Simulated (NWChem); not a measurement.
# C2F4 (tetrafluoroethylene) at SVWN5/STO-3G

Wanted: energy and forces of C2F4 (tetrafluoroethylene). Input form: an ASE script.

The calculation is run with NWChem 7.3.0.

1 further run of the same task is left out (set aside as unsound or not needed).

## 1. The system as given

C2F4 has 6 atoms, charge 0, and is taken as a singlet. As SMILES, `FC(F)=C(F)F`. Geometry: relaxed at PBE0-D4/def2-TZVP.

Bond lengths: F1–C2 1.310 Å, C2–F3 1.310 Å, C2–C4 1.320 Å, C4–F5 1.310 Å, C4–F6 1.310 Å. Angles: F1–C2–F3 113.3°, F1–C2–C4 123.4°, F3–C2–C4 123.4°, C2–C4–F5 123.4°, C2–C4–F6 123.4°, F5–C4–F6 113.3°.

## 2. Energy and forces at SVWN5/STO-3G

run.py

```python
from ase import Atoms
from ase.calculators.nwchem import NWChem

atoms = Atoms(['F', 'C', 'F', 'C', 'F', 'F'], positions=[
    [1.169200, -1.134500, -0.708000],
    [0.202500, -0.640200, 0.025700],
    [-0.337500, -1.520600, 0.832300],
    [-0.188400, 0.618800, -0.041100],
    [0.351500, 1.499300, -0.847600],
    [-1.155200, 1.113100, 0.692600],
])

calc = NWChem(
    label='test',
    theory='dft',
    memory='2200 mb',
    basis='STO-3G',
    basispar='spherical bse',
    dft={'xc': 'slater vwn_5', 'mult': '1', 'grid': 'xfine', 'convergence': 'energy 1e-08', 'iterations': '100', 'mulliken': None},
)
atoms.calc = calc

forces = atoms.get_forces()
e = atoms.get_potential_energy()
print(f"E = {e:.6f} eV")
print("forces (eV/A):")
for s, f in zip(atoms.symbols, forces):
    print(f"{s:2s} {f[0]:10.5f} {f[1]:10.5f} {f[2]:10.5f}")
print("dipole (e A):", atoms.get_dipole_moment().round(4))
```

Command:

```console
$ export ASE_NWCHEM_COMMAND="nwchem PREFIX.nwi > PREFIX.nwo"
$ python run.py
```

Q: Predict the results. Wanted: total energy; dipole moment; HOMO energy; LUMO energy; HOMO–LUMO gap; largest force on an atom.

Computed results:

At SVWN5/STO-3G:

| quantity | value |
| --- | --- |
| total energy | -465.50620 Eh |
| dipole moment | 0.00 D |
| HOMO energy | -1.22 eV |
| LUMO energy | 3.89 eV |
| HOMO–LUMO gap | 5.12 eV |
| largest force on an atom | 3.698 eV/Å |

Mulliken charges run from -0.04 on F1 to +0.09 on C2; they depend strongly on the basis. The largest force is 3.70 eV/Å: the shape isn't a stationary point for this species at this level.

**Sources of the measured values.**

Tetrafluoroethylene, C₂F₄: measured energies and geometry of the free molecule

These values for gaseous C₂F₄ come from reference works. Dissociative photoionization gives 0 K onsets of 13.717 ± 0.007 eV for CF₃⁺ + CF, 13.740 ± 0.01 eV for CF⁺ + CF₃ and 14.16 ± 0.04 eV for CF₂⁺ + CF₂ [1]. The first two channels differ only in which fragment carries the charge, so their separation of 0.023 eV is the difference between the ionization energies of CF and CF₃. The 0 K onset for CF⁺ + CF₂ + F is 17.39 ± 0.06 eV [1]. It lies 3.65 eV above that for CF⁺ + CF₃, which corresponds to the energy needed to remove F from CF₃. Loss of F from excited states, giving C₂F₃⁺, sets in at 15.88 ± 0.03 eV [1]; this onset is better taken as an upper limit to the ground-state reaction energy than as that energy itself.

The first ionization potential is 10.12 eV [2], close to the well-known adiabatic value. A vertical energy calculated at the neutral geometry lies higher, because the C=C bond lengthens on ionization.

The C–F bond length from gas electron diffraction is 1.319 Å [5]. The F–C–F angle is given as 112.4° [4] and as 114° [3]; the latter is an older, rounded value, and the former is preferred.

The compiled formation enthalpies are doubtful. They are −155.5 kcal/mol at 298.15 K and −154.68 kcal/mol at 0 K [7], and −650.6 kJ/mol [6], which is the 298.15 K value in other units and not independent support. All are old and not negative enough: the usual room-temperature value is now about −675 kJ/mol.

Sources

[1] a printed reference work, on dissociative photoionization thermochemistry of fluorinated ethenes
[2] a printed reference work, on ionization potentials of molecular species
[3] a printed reference work, on bond angles and electron pair repulsion in molecules
[4] a printed reference work, on molecular geometry and bond angles from electron pair domains
[5] a printed reference work, on gas-phase molecular structures of organic and organometallic molecules
[6] a printed reference work, on thermochemistry of gases and solids in plasma processing
[7] a printed reference work, on thermochemical properties of small carbon compounds

Run time: the NWChem run behind this (6 atoms in its input) took 5.7 s of wall time on one thread of Intel Xeon Platinum 8259CL (Skylake/Cascade Lake). The host was shared with other jobs, which can slow a run.
